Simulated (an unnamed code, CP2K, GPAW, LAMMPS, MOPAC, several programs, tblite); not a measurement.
# KCl from cheap methods to r2SCAN, part 2 of 2

KCl is computed with 12 methods, from the cheapest up to r2SCAN.

Several programs; a static lattice, no spin polarisation. Earlier steps stand in the parts before.

## Step 7: PBE (plane waves, the unnamed code)

File input.yaml:

```yaml
crystal:
  lattice:
    - [0.0, 3.1448483099, 3.1448483099]
    - [3.1448483099, 0.0, 3.1448483099]
    - [3.1448483099, 3.1448483099, 0.0]
  atoms:
    - { symbol: K, position: [0.0, 0.0, 0.0] }
    - { symbol: Cl, position: [0.5, 0.5, 0.5] }
kpoints:
  mp_grid: { grid: [8, 8, 8] }
  band_path:
    path:
      - [0.0, 0.0, 0.0]
      - [0.5, 0.0, 0.5]
      - [0.625, 0.25, 0.625]
      - [0.375, 0.375, 0.75]
      - [0.5, 0.5, 0.5]
      - [0.5, 0.25, 0.75]
    npoints: 1
hamiltonian:
  xc: pbe
scf:
  occupations: { method: fixed }
  n_extra_bands: 4
output:
  forces: true
  stress: true
  eigenvalues: true
```

Command:

```console
dft run input.yaml --threads 2 --pin off --max-ram 2764MiB --backend cpu --events-out ev --progress --plain --runs-dir out
```

Standard output:

```text
Warning: RAYON_NUM_THREADS=2 ignored (pool sized by the plan → 2); use --threads N
scf.n_extra_bands = 4 over 8 filled bands (N_el = 16.0): the run solves 12 bands
Engine: dft, aarch64-unknown-linux-gnu
Pseudopotentials: kind: paw
Pseudopotential: K, paw, valence charge 9, recommended cutoff 420 eV (normal), K.paw
Pseudopotential: Cl, paw, valence charge 7, recommended cutoff 420 eV (normal), Cl.paw
Functional definition: PBE
  parameter kappa = 0.804
  parameter beta = 0.06672455060314922
  exchange = pbe_x(kappa = kappa, mu = beta*pi^2/3)
  correlation = pbe_c(beta = beta)
Crystal: 2 atoms, lattice volume = 62.206 Å³
Basis set: ecut = 420 eV, 1243 PW (Γ), exchange–correlation on 60×60×60 points (8 copies of the dense FFT grid, shifted against one another)
Bands: 12, of which v1, the nominal top of the filled ones, is band 8 counted from 1 (7 counted from 0)
Symmetry: 48 space group operations
Space group: Fm-3m (ITA 225), of the structure as read, at distance tolerance 4.0e-5 Å
k-points: 29 of 512
Non-local potential: K, projectors of the file, l = 0: 3, l = 1: 2, l = 2: 2
Non-local potential: Cl, projectors of the file, l = 0: 2, l = 1: 2, l = 2: 2
PAW form: soft (Blöchl's): semilocal exchange-correlation on the pseudo side does not see the compensation charge
PAW one-centre angular grid: K, 110 points (default); XC on 64 Gauss nodes
PAW one-centre angular grid: Cl, 110 points (default); XC on 64 Gauss nodes
Initial density: superposition of atomic densities (neutral atoms: chi_scale 0, normalization atom), corrected by the library's trained network
Initial wavefunctions: pseudopotential atomic-orbital guess
Functional: x = pbe(κ = 0.804, μ = 0.2195149727645171), c = pbe(β = 0.06672455060314922)
SCF iter   1: F=—  HF=-2621.219785 eV  |F-HF|=—  |Δ(HF+E_count)|=         —  Δρ=2.10e-4  dr2=1.68e-5  ethr=1.77e-3  ⟨swp⟩=4.7  Hψ=1896  notcnv=0  defer=48
preconditioner: auto → none  [insulator: Δε(μ)=5.187 eV  Ē_g=15.281 eV  n_scr=14 (ndim 8)  ℏωp=17.6 eV  f_vac=0.079  ε∞_Penn≈2.3]
SCF iter   2: F=—  HF=-2621.219616 eV  |F-HF|=—  |Δ(HF+E_count)|=   1.68e-4  Δρ=2.43e-4  dr2=5.47e-5  ethr=1.05e-7  ⟨swp⟩=3.5  Hψ=1071  notcnv=0  defer=55
SCF iter   3: F=—  HF=-2621.219603 eV  |F-HF|=—  |Δ(HF+E_count)|=   1.30e-5  Δρ=1.15e-4  dr2=1.08e-5  ethr=1.05e-7  ⟨swp⟩=2.0  Hψ=503  notcnv=0  defer=55
SCF iter   4: F=—  HF=-2621.219603 eV  |F-HF|=—  |Δ(HF+E_count)|=   2.21e-7  Δρ=2.90e-5  dr2=6.49e-7  ethr=6.77e-8  ⟨swp⟩=2.0  Hψ=551  notcnv=0  defer=56
SCF iter   5: F=—  HF=-2621.219603 eV  |F-HF|=—  |Δ(HF+E_count)|=   5.62e-8  Δρ=1.40e-5  dr2=1.63e-7  ethr=4.05e-9  ⟨swp⟩=2.1  Hψ=451  notcnv=0  defer=56
SCF iter   6: F=-2621.219603 eV  HF=-2621.219603 eV  |F-HF|=3.82e-10  |Δ(HF+E_count)|=   5.36e-8  Δρ=8.80e-7  dr2=5.41e-10  ethr=6.25e-10  ⟨swp⟩=7.8  Hψ=1911  notcnv=0
SCF 1 converged in 6 iterations: F = -2621.219603 eV  dr2 = 5.41e-10
NSCF: frozen V_eff on 6 k-points
SCF converged after 6 iterations
Free energy (F): -2621.219603 eV
Harris-Foulkes:  -2621.219603 eV  (|F-HF|=3.82e-10)
Internal energy: -2621.219603 eV  (E = F + TS)
E sigma→0 (E₀):  -2621.219603 eV
Fermi energy:    0.863792 eV
--- Per-component energies (eV) ---
  E_band       = -131.353809
  E_kinetic    = 416.311113
  E_local      = -834.571189  (includes V_loc(G=0)·N_el)
  E_nonlocal   = 41.060318
  E_hartree    = 279.884603
  E_xc         = -243.267772
  E_vxc        = -288.149894  (∫ρ·V_xc dr)
  E_paw        = -1441.183462  (= ΣΔE_a)
  E_vpaw       = -25.773393  (= ΣTr[D̂ρ^β])
  E_aug_tail   = 0.000085  (compensation charges beyond the density's cutoff)
  E_ewald      = -839.453300
  E_smearing   = -0.000000  (= −TS)
  E_closure    = 0.000000  (closes the sum)
  Σ components = -2621.219603   (vs F -2621.219603, Δ=0.00e0)
--- Forces (eV/Å), atoms counted from 1 ---
  atom   1  K     -0.00000000     0.00000000     0.00000000
  atom   2  Cl     0.00000000    -0.00000000     0.00000000
  max |Σ_I F_I| component: 1.18e-29 eV/Å
--- Stress (GPa, compression-positive) ---
        0.785651       0.000000       0.000000
        0.000000       0.785651      -0.000000
       -0.000000      -0.000000       0.785651
  P = ⅓ Tr σ = 0.7857 GPa (7.857 kbar)
--- Band table (eV; the first three rows and the last of 29) ---
  k-point 0: bands = ["-26.3243", "-11.2550", "-9.7855", "-9.7855", "-9.7855", "0.8638", "0.8638", "0.8638", "6.0582", "9.2279", "9.2279", "9.2279"]
  k-point 1: bands = ["-26.3227", "-11.2856", "-9.7869", "-9.7869", "-9.7470", "0.6736", "0.8130", "0.8130", "6.4329", "9.1125", "9.4224", "9.4224"]
  k-point 2: bands = ["-26.3189", "-11.3542", "-9.7901", "-9.7901", "-9.6592", "0.2763", "0.6948", "0.6948", "7.3157", "9.0215", "9.9744", "9.9744"]
  k-point 28: bands = ["-26.3104", "-11.2514", "-9.8847", "-9.8847", "-9.6962", "0.3760", "0.3910", "0.3910", "8.8943", "8.8943", "10.3089", "10.7236"]
```

Run time: 0.99 s. Hardware: 2 threads of Arm Neoverse V1, shared host; peak memory 0.28 GiB.

Gap 5.19 eV; pressure 0.8 GPa.

An earlier relaxation at this level, not shown, gives 32.44 Å³ an atom.

Further single points at scaled volumes (its own cell, shape and fractional coordinates held; logs not shown):

| volume (Å³/atom) | energy (meV/atom, from the lowest) |
| --- | --- |
| 30.49 | 7.0 |
| 31.46 | 1.7 |
| 32.44 | 0.0 |
| 33.41 | 1.3 |
| 34.38 | 5.0 |

A third-order Birch-Murnaghan fit gives V₀ = 32.49 Å³ an atom and B₀ = 16 GPa, with shape and fractional coordinates held.

## Step 8: r2SCAN (plane waves, the unnamed code)

Edit input.yaml of step 7 so:

```diff
@@ -20,3 +20,3 @@
 hamiltonian:
-  xc: pbe
+  xc: r2scan
 scf:
```

Command:

```console
dft run input.yaml --threads 2 --pin off --max-ram 2764MiB --backend cpu --events-out ev --progress --plain --runs-dir out
```

Standard output, shortened:

```text
Warning: RAYON_NUM_THREADS=2 ignored (pool sized by the plan → 2); use --threads N
scf.n_extra_bands = 4 over 8 filled bands (N_el = 16.0): the run solves 12 bands
[...]
[... 1 set-up line as earlier in the session ...]
Pseudopotential: K, paw, valence charge 9, recommended cutoff 500 eV (meta_gga), K.paw
Pseudopotential: Cl, paw, valence charge 7, recommended cutoff 500 eV (meta_gga), Cl.paw
Functional definition: r2SCAN
[...]
Crystal: 2 atoms, lattice volume = 62.206 Å³
Basis set: ecut = 500 eV, 1591 PW (Γ), exchange–correlation on 144×144×144 points (64 copies of the dense FFT grid, shifted against one another)
Bands: 12, of which v1, the nominal top of the filled ones, is band 8 counted from 1 (7 counted from 0)
[... 2 set-up lines as earlier in the session ...]
k-points: 29 of 512
[...]
SCF iter   1: F=—  HF=-2630.455118 eV  |F-HF|=—  |Δ(HF+E_count)|=         —  Δρ=3.87e-3  dr2=4.93e-3  dr2_τ=1.48e-3  ethr=1.77e-3  ⟨swp⟩=4.8  Hψ=1900  notcnv=0  defer=42
[...]
SCF iter   6: F=-2630.473102 eV  HF=-2630.473102 eV  |F-HF|=4.61e-10  |Δ(HF+E_count)|=   2.32e-8  Δρ=2.41e-6  dr2=3.00e-9  dr2_τ=3.62e-10  ethr=1.37e-10  ⟨swp⟩=5.0  Hψ=2129  notcnv=0
[...]
NSCF: frozen V_eff on 6 k-points
SCF converged after 6 iterations
Free energy (F): -2630.473102 eV
[...]
E sigma→0 (E₀):  -2630.473102 eV
Fermi energy:    0.444275 eV
[...]
--- Forces (eV/Å), atoms counted from 1 ---
  atom   1  K     -0.00000000     0.00000000    -0.00000000
  atom   2  Cl     0.00000000    -0.00000000     0.00000000
[...]
--- Stress (GPa, compression-positive) ---
        0.030850      -0.000000      -0.000000
       -0.000000       0.030850      -0.000000
       -0.000000       0.000000       0.030850
  P = ⅓ Tr σ = 0.0308 GPa (0.308 kbar)
--- Band table (eV; the first three rows and the last of 29) ---
  k-point 0: bands = ["-27.7474", "-12.2202", "-10.4385", "-10.4385", "-10.4385", "0.4443", "0.4443", "0.4443", "6.2755", "9.4587", "9.4587", "9.4587"]
[...]
```

It took 2.8 s on 2 threads of Arm Neoverse V1, shared host; peak memory 0.5 GiB.

Gap 5.83 eV; pressure 0.0 GPa.

An earlier relaxation at this level, not shown, gives 31.10 Å³ an atom.

Further single points at scaled volumes (its own cell, shape and fractional coordinates held; logs not shown):

| volume (Å³/atom) | energy (meV/atom, from the lowest) |
| --- | --- |
| 29.24 | 8.0 |
| 30.17 | 2.0 |
| 31.10 | 0.0 |
| 32.04 | 1.4 |
| 32.97 | 5.7 |

A third-order Birch-Murnaghan fit gives V₀ = 31.15 Å³ an atom and B₀ = 19 GPa, with shape and fractional coordinates held.

## Step 9: The ladder

Run the same way but not shown above: ffield.eim, PM6, GFN2-xTB (tblite), PBE/SZV, GLLB-SC.

Gap and time are those of the single point on the reference cell; the volume comes from each method's relaxation, or else from its energy curve; the modulus is at fixed shape. Times are rough (shared host). GLLB-SC's gap includes its derivative discontinuity.

| method | kind | gap (eV) | volume (Å³/atom) | B₀ (GPa) | atoms computed | CPU time |
| --- | --- | --- | --- | --- | --- | --- |
| ffield.eim | force field | – | 30.95 | 131 | 2 | – |
| PM6 | semi-empirical | 10.53 | – | – | 64 | – |
| PM7 | semi-empirical | 12.58 | 30.36 | 48 | 64 | – |
| GFN1-xTB (tblite) | tight binding | 3.07 | – | – | 64 | – |
| GFN2-xTB (tblite) | tight binding | 2.91 | 33.58 | 11 | 64 | – |
| PBE/DZVP | small basis | 5.18 | 32.75 | 16 | 2 | – |
| PBE/single-zeta | small basis | 4.76 | – | – | 2 | – |
| PBE/SZV | small basis | 4.00 | 33.11 | 20 | 2 | – |
| coarse PBE | low cutoff and mesh | 5.20 | 32.51 | 13 | 2 | 0.59 s |
| GLLB-SC | model potential | 9.89 | – | – | 2 | – |
| PBE | plane waves | 5.19 | 32.44 | 16 | 2 | 1.8 s |
| r2SCAN | plane waves | 5.83 | 31.10 | 19 | 2 | 5.4 s |

## Step 10: Summary of results

This closing draws on all 2 parts.

```
                                               quantity                                                     value
                                                 r2SCAN                     gap 5.83 eV, 31.10 Å³/atom, B₀ 19 GPa
         gap: nearest and farthest of the other methods  PBE/DZVP, coarse PBE (about 0.65 eV off); PM7 (+6.75 eV)
      volume: nearest and farthest of the other methods           ffield.eim (-0.5 %), GFN2-xTB (tblite) (+8.0 %)
bulk modulus: nearest and farthest of the other methods                       PBE/SZV (+7 %), ffield.eim (+583 %)
```

For the gap (full PBE left aside), PBE/DZVP, coarse PBE tie for nearest to r2SCAN; PM7 is farthest. For the volume, of the 6 methods compared (full PBE left aside), ffield.eim comes nearest to r2SCAN and GFN2-xTB (tblite) is farthest. Among the 6 methods compared for the bulk modulus (full PBE left aside), PBE/SZV is nearest to r2SCAN and ffield.eim farthest. A minimal basis or a coarse cutoff and mesh shifts results by its own error, so closeness to r2SCAN can be chance. Cluster runs see only the k-points that fold onto the zone centre, so their gaps can miss the band edges. GLLB-SC is compared with its derivative discontinuity added. No volume is given for PM6, GFN1-xTB (tblite), PBE/single-zeta, which can hide a larger miss. r2SCAN is a yardstick, not the truth: it usually gives gaps below the measured ones. Against the measured gap of KCl, 8.68 eV (a printed reference work, monograph), the calculated 5.83 eV is off by -2.85 eV. That value is r2SCAN's. Of all methods here GLLB-SC lies nearest to the measured gap (9.89 eV).
